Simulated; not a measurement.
# HF/def2-TZVPP run of CF2 (SMILES F[C]F)

What is the energy change on altering one bond length of CF2 at HF/def2-TZVPP? 

Program for the calculation: unnamed code.

31 further runs of the same task are left out: 31 set aside as unsound or not needed.

**What is known from experiment.**

Difluorocarbene is a bent triatomic molecule with a singlet ground state, X ¹A₁. The values below are for the gas and come from reference works.

The rotational constants of the ground vibrational level are A₀ = 2.947 cm⁻¹, B₀ = 0.417 cm⁻¹ and C₀ = 0.365 cm⁻¹ [6], which make the molecule a nearly prolate asymmetric top. The F–C–F angle is 104.9° in the r₀ structure [6], an effective geometry that includes zero-point motion. The electric dipole moment is given as 0.47 D [4] and 0.46 D [5].

The enthalpy of formation from the elements, derived from a photoionization onset, is −199.7 ± 5.6 kJ/mol at 0 K and −199.2 ± 5.6 kJ/mol at 298 K [1]. Another compiled value at 298 K is −194.1 ± 9.2 kJ/mol [3], which agrees within the uncertainties. An old value for 0 K, −43.6 ± 1.5 kcal/mol [2], or about −180 kJ/mol, is less negative than later work indicates, and its stated uncertainty should not be relied on. In a comparison made through atomization energies, the zero-point energy of CF₂, roughly 18 kJ/mol, has to be subtracted from the static binding energy; it is larger than any of these uncertainties.

The electron affinity is listed as 0.165 ± 0.01 eV [8]. This is an older value, and later work gives about 0.18 eV.

In fluorocarbon plasmas, CF₂ has been detected by laser-induced fluorescence with excitation at 226 nm in the A ¹B₁ ← X ¹A₁ system [7]. That wavelength pumps a high vibronic band. It is neither the absorption maximum nor the band origin, which lies near 270 nm, and so is not a vertical or adiabatic excitation energy.

Sources

[1] a printed reference work, on dissociative photoionization thermochemistry of fluorinated ethenes
[2] a printed reference work, on enthalpies of formation of small gas molecules
[3] a printed reference work, on heats of formation of free radicals
[4] a printed reference work, on electric dipole moments of small molecules
[5] a printed reference work, on gas-phase electric dipole moments of small molecules
[6] a printed reference work, on rotational constants and geometry of small molecules
[7] a printed reference work, on laser-induced fluorescence detection of plasma species
[8] a printed reference work, on electron affinities of molecules and radicals

This is context; the session makes no direct comparison.

### 1 Starting point

CF2: 3 atoms, total charge 0, spin state singlet. As SMILES, `F[C]F`. The shape is that of a PBE0-D4/def2-TZVP optimisation.

Bond lengths: F1–C2 1.296 Å, C2–F3 1.296 Å. Angles: F1–C2–F3 104.7°.

### 2 A single-point energy at HF/def2-TZVPP

Input file in.yaml:

```yaml
crystal:
  periodic: [false, false, false]
  atoms:
    - {symbol: F, position_ang: [0.316310, 0.971410, 0.281600]}
    - {symbol: C, position_ang: [0.382340, -0.318520, 0.175150]}
    - {symbol: F, position_ang: [-0.698640, -0.652890, -0.456750]}
basis:
  gaussian:
    orbitals: def2-TZVPP
hamiltonian:
  xc: hf
accuracy: high
output: {orbitals: {seedname: orbitals}}
```

The run is started by

```bash
dft run in.yaml --threads 1 --pin off --max-ram 3480MiB --events-out events.jsonl --progress --plain --runs-dir runs
```

Standard output:

```text
Warning: RAYON_NUM_THREADS=1 ignored (pool sized by the plan → 1); use --threads N
Functional definition: HF
  name "HF"
  exchange = exact_x
  correlation = 0
1489 factors; integrals over basis functions are off by at most 3.6e-9 eV
mean field evaluation 1: about -6441.2064 eV, gradient 3.0e1 eV
mean field evaluation 2: about -6441.2118 eV, gradient 3.0e1 eV
mean field evaluation 4: about -6442.7631 eV, gradient 2.8e0 eV
mean field evaluation 8: about -6442.7982 eV, gradient 3.1e-4 eV
mean field -6442.79823842 eV, -236.7684681763 hartree, gradient 2.7e-8 eV, S^2 0.000000; 0 other end points of the search recorded, 0 dependent functions left out
reference -6442.79823842 eV, -236.7684681763 hartree; 12, 12 occupied and 81, 81 virtual orbitals, 1489 factors
Total energy: -6442.79823842 eV, -236.7684681763 hartree
```

It took 0.62 s on 1 thread of AMD EPYC 9R45 (Zen 5), shared host; peak memory 0.2 GiB.

### 3 The distorted shape at the same level

Input file run.yaml:

```yaml
basis:
  gaussian:
    orbitals: def2-TZVPP
crystal:
  periodic: [false, false, false]
  atoms:
    - {symbol: F, position_ang: [0.856799, 1.138595, 0.597549]}
    - {symbol: C, position_ang: [0.922829, -0.151335, 0.491099]}
    - {symbol: F, position_ang: [-0.698640, -0.652890, -0.456750]}
hamiltonian:
  xc: hf
accuracy: high
output:
  orbitals: {seedname: orbitals}
```

The run is started by

```bash
dft run run.yaml --threads 1 --pin off --max-ram 3480MiB --events-out events.jsonl --progress --plain --runs-dir runs
```

Standard output:

```text
Warning: RAYON_NUM_THREADS=1 ignored (pool sized by the plan → 1); use --threads N
Functional definition: HF
  name "HF"
  exchange = exact_x
  correlation = 0
1440 factors; integrals over basis functions are off by at most 6.9e-9 eV
mean field evaluation 1: about -6435.1916 eV, gradient 4.4e1 eV
mean field evaluation 2: about -6435.1954 eV, gradient 4.4e1 eV
mean field evaluation 4: about -6439.3557 eV, gradient 4.0e0 eV
mean field evaluation 8: about -6439.4625 eV, gradient 3.5e-1 eV
mean field evaluation 16: about -6439.4640 eV, gradient 2.9e-8 eV
mean field -6439.46400958 eV, -236.6459375266 hartree, gradient 2.9e-8 eV, S^2 0.000000; 0 other end points of the search recorded, 0 dependent functions left out
reference -6439.46400958 eV, -236.6459375266 hartree; 12, 12 occupied and 81, 81 virtual orbitals, 1440 factors
Total energy: -6439.46400958 eV, -236.6459375266 hartree
```

It took 0.62 s on 1 thread of AMD EPYC 9R45 (Zen 5), shared host; peak memory 0.19 GiB.

### 4 Summary of results

Level: HF/def2-TZVPP.

| quantity | value |
| --- | --- |
| first shape: total energy | -236.76847 Eh |
| first shape: HOMO energy | -12.97 eV |
| first shape: LUMO energy | 2.31 eV |
| first shape: HOMO–LUMO gap | 15.28 eV |
| distorted shape: total energy | -236.64594 Eh |
| distorted shape: HOMO energy | -13.48 eV |
| distorted shape: LUMO energy | -0.28 eV |
| distorted shape: HOMO–LUMO gap | 13.20 eV |
| energy change with the C2–F3 bond stretched from 1.296 to 1.944 Å | 3.334 eV |

What this shows: With the C2–F3 bond stretched from 1.296 to 1.944 Å the energy rises by 3.33 eV (77 kcal/mol). The first shape isn't relaxed at this level, so the change isn't measured from a minimum.
